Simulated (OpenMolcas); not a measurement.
# HS (SMILES [SH]) at 3 levels

We compute a comparison of 3 runs (U-r2SCAN/3-21G, USVWN5/3-21G, ROMP2/3-21G) of HS. 

The results are computed with OpenMolcas 26.06.

**Experimental background.**

HS is a diatomic radical with a single S–H σ bond and an unpaired electron in a π orbital that is essentially a sulfur 3p lone-pair orbital. All values here are taken from reference works.

The ground-state bond length is 1.341 Å [9], in line with the usual equilibrium distance. The harmonic frequency of the same state is 2697.0 cm⁻¹ [9]; this is an older value, and later measurements run from about the same figure to some 15 cm⁻¹ above it. The bond dissociation energy D₀ is given as 3.53 eV [8], which is low against the usual value of about 3.6 eV. As a D₀, it is smaller than the well depth of a calculated potential curve by the zero-point energy, about 0.17 eV.

The bond is only weakly polar, with a dipole moment of 0.758 D [7].

Removing an electron from the π shell takes 10.4219 ± 0.0004 eV [4]. Adding one fills that shell and gives closed-shell HS⁻; the electron affinity is listed as 2.319 ± 0.01 eV [5] and as 2.314 eV [6], a difference that lies within the uncertainty of the first.

For the gas-phase enthalpy of formation, the values are 143.0 ± 0.8 kJ/mol at 298 K [3], 138.5 ± 8 kJ/mol at 298 K [2] and 145 ± 20 kJ/mol [1]. They span 6.5 kJ/mol and agree within their uncertainties, the first being much the most tightly bounded.

Sources

[1] a printed reference work, on thermochemical and electrochemical data tables
[2] a printed reference work, on heats of formation of free radicals
[3] a printed reference work, on enthalpies of formation of free radicals
[4] a printed reference work, on ionisation energies of gas-phase atoms and small molecules
[5] a printed reference work, on electron affinities from negative-ion charge transfer reactions
[6] a printed reference work, on electron affinities and ionization of atoms and molecules
[7] a printed reference work, on electric dipole moments of small molecules
[8] a printed reference work, on spectroscopic constants of diatomic molecules
[9] a printed reference work, on ab initio calculations of small molecule properties

This is context; the session makes no direct comparison.

### Step 1. The structure to begin with

HS: 2 atoms, total charge 0, spin state doublet. As SMILES, `[SH]`. The S1–H2 distance was set to 2.018 Å, away from the relaxed value.

Bond lengths: S1–H2 2.018 Å.

### Step 2. A single-point energy at U-r2SCAN/3-21G (run 1)

File calc.inp:

```
&GATEWAY
 BasLib=$CurrDir
 Coord
 2
 angstrom
 S        1.149151      -0.375630       0.590936
 H       -0.574560       0.187810      -0.295460
 Basis=3-21G
 Group=NoSym

&SEWARD
 GridInput
 Grid=UltraFine
 End of Grid

&SCF
 UHF
 Spin=2
 KSDFT=2
 1.0 MGGA_X_R2SCAN
 1.0 MGGA_C_R2SCAN
 Thresholds=1e-10 1e-07 1e-07 1e-05
 PrOrbitals=1 1
```

The basis set 3-21G is read from a file made from the Basis Set Exchange's data (not shown).

On the command line:

```sh
export MOLCAS_MEM=1860
pymolcas calc.inp > calc.log
```

The program printed:

```text
--- Start Module: gateway ---
[...]
--- Stop Module: gateway /rc=_RC_ALL_IS_WELL_ ---
--- Start Module: seward ---
[...]
      Basis functions           15
--- Stop Module: seward /rc=_RC_ALL_IS_WELL_ ---
--- Start Module: scf ---
[...]
       Convergence after  52 Iterations
[...]
::    Total KS-DFT energy                            -396.6470901264
[...]
      Total spin, S                                     0.5355682017
[...]
      Total electronic charge=   17.000000
      Total            charge=   -0.000000
[...]
      Dipole Moment (debye):
      Origin of the operator (angstrom)=    1.0965   -0.3584    0.5638
                   X= -8.8582E-01               Y=  2.8955E-01               Z= -4.5552E-01           Total=  1.0373E+00
      Quadrupole Moment (debye*angstrom):
[...]
--- Stop Module: scf /rc=_RC_ALL_IS_WELL_ ---
[...]
```

Wall time 13 s (1 thread of Arm Neoverse V1, shared host); peak memory 0.37 GiB.

### Step 3. The energy at USVWN5/3-21G (run 2)

File calc.inp:

```
&GATEWAY
BasLib = $CurrDir
Coord
2
angstrom
S        1.149151      -0.375630       0.590936
H       -0.574560       0.187810      -0.295460
Basis = 3-21G
Group = NoSym
&SEWARD
GridInput
Grid=UltraFine
End of Grid
&SCF
UHF
Spin = 2
KSDFT = SVWN5
Thresholds = 1e-10 1e-07 1e-07 1e-05
PrOrbitals = 1 1
```

The basis set 3-21G is read from a file made from the Basis Set Exchange's data (not shown).

On the command line:

```sh
export MOLCAS_MEM=1860
pymolcas calc.inp > calc.log
```

The program printed:

```text
--- Start Module: gateway ---
[...]
--- Stop Module: gateway /rc=_RC_ALL_IS_WELL_ ---
--- Start Module: seward ---
[...]
      Basis functions           15
--- Stop Module: seward /rc=_RC_ALL_IS_WELL_ ---
--- Start Module: scf ---
[...]
       Convergence after  11 Iterations
[...]
::    Total KS-DFT energy                            -395.3126852130
[...]
      Total spin, S                                     0.5057741111
[...]
      Total electronic charge=   17.000000
      Total            charge=   -0.000000
[...]
      Dipole Moment (debye):
      Origin of the operator (angstrom)=    1.0965   -0.3584    0.5638
                   X= -9.4648E-01               Y=  3.0938E-01               Z= -4.8672E-01           Total=  1.1083E+00
      Quadrupole Moment (debye*angstrom):
[...]
--- Stop Module: scf /rc=_RC_ALL_IS_WELL_ ---
[...]
```

It took 2.8 s on 1 thread of Arm Neoverse V1, shared host; peak memory 0.37 GiB.

### Step 4. A single-point energy at ROMP2/3-21G (run 3)

File calc.input:

```
&GATEWAY
BasLib
$CurrDir
Coord
2
angstrom
S        1.149151      -0.375630       0.590936
H       -0.574560       0.187810      -0.295460
Basis
3-21G
Group
NoSym
&SEWARD
&SCF
UHF
Spin
2
Thresholds
1e-10 1e-07 1e-07 1e-05
PrOrbitals
1 1
&RASSCF
FileOrb
$Project.UnaOrb
Spin
2
Nactel
1 0 0
Inactive
8
Ras2
1
OutOrbitals
Canonical
OrbListing
Nothing
&CASPT2
IPEA
0.0
Frozen
5
```

The basis set 3-21G is read from a file made from the Basis Set Exchange's data (not shown).

On the command line:

```sh
export MOLCAS_MEM=1860
pymolcas calc.input > calc.log
```

The program printed:

```text
--- Start Module: gateway ---
[...]
--- Stop Module: gateway /rc=_RC_ALL_IS_WELL_ ---
[...]
      Basis functions           15
[...]
       Convergence after  43 Iterations
[...]
::    Total SCF energy                               -396.0459919536
[...]
      Total spin, S                                     0.7087616527
[...]
--- Start Module: rasscf ---
[...]
      Number of active orbitals                  1
[...]
      Spin quantum number                      0.5
[...]
      Active orbitals                            1
[...]
      Number of CSFs                             1
[...]
      Number of root(s) required                 1
[...]
      Convergence after  9 iterations
[...]
      printout of CI-coefficients larger than  0.05 for root  1
      energy=    -396.040663
      conf/sym  1     Coeff  Weight
             1  u   1.00000 1.00000
      Natural orbitals and occupation numbers for root  1
      sym 1:   1.000000
      ************************************************************************************************************************
      *                                                    Final results                                                     *
[...]
::    RASSCF root number  1 Total energy:   -396.04066274
[...]
      Total electronic charge=   17.000000
      Total            charge=   -0.000000
[...]
      Dipole Moment (debye):
      Origin of the operator (angstrom)=    1.0965   -0.3584    0.5638
                   X= -8.2280E-01               Y=  2.6895E-01               Z= -4.2311E-01           Total=  9.6351E-01
      Quadrupole Moment (debye*angstrom):
[...]
--- Stop Module: rasscf /rc=_RC_ALL_IS_WELL_ ---
--- Start Module: caspt2 ---
[...]
      E2 (Variational):          -0.0561052506
      Total energy:            -396.0967679880
[...]
      Reference weight:           0.96157
[...]
::    CASPT2 Root  1     Total energy:   -396.09676799
[...]
```

It took 3.3 s on 1 thread of Arm Neoverse V1, shared host; peak memory 0.37 GiB.

### Step 5. All runs side by side

| run | level | integration grid | frozen core orbitals | energy (Eh) | dipole moment (D) | HOMO energy (eV) | LUMO energy (eV) | wall time |
| --- | --- | --- | --- | --- | --- | --- | --- | --- |
| 1 | U-r2SCAN/3-21G | UltraFine | – | -396.647090 | 1.04 | -6.15 | -5.33 | 13 s |
| 2 | USVWN5/3-21G | UltraFine | – | -395.312685 | 1.11 | -6.04 | -5.84 | 2.8 s |
| 3 | ROMP2/3-21G | – | 5 | -396.096768 | – | – | – | 3.3 s |

### Step 6. Results

| quantity | value |
| --- | --- |
| run 3: total energy | -396.09677 Eh |

Totals of different functionals can't be ranked against each other. All runs together took 19 s, the longest 13 s.
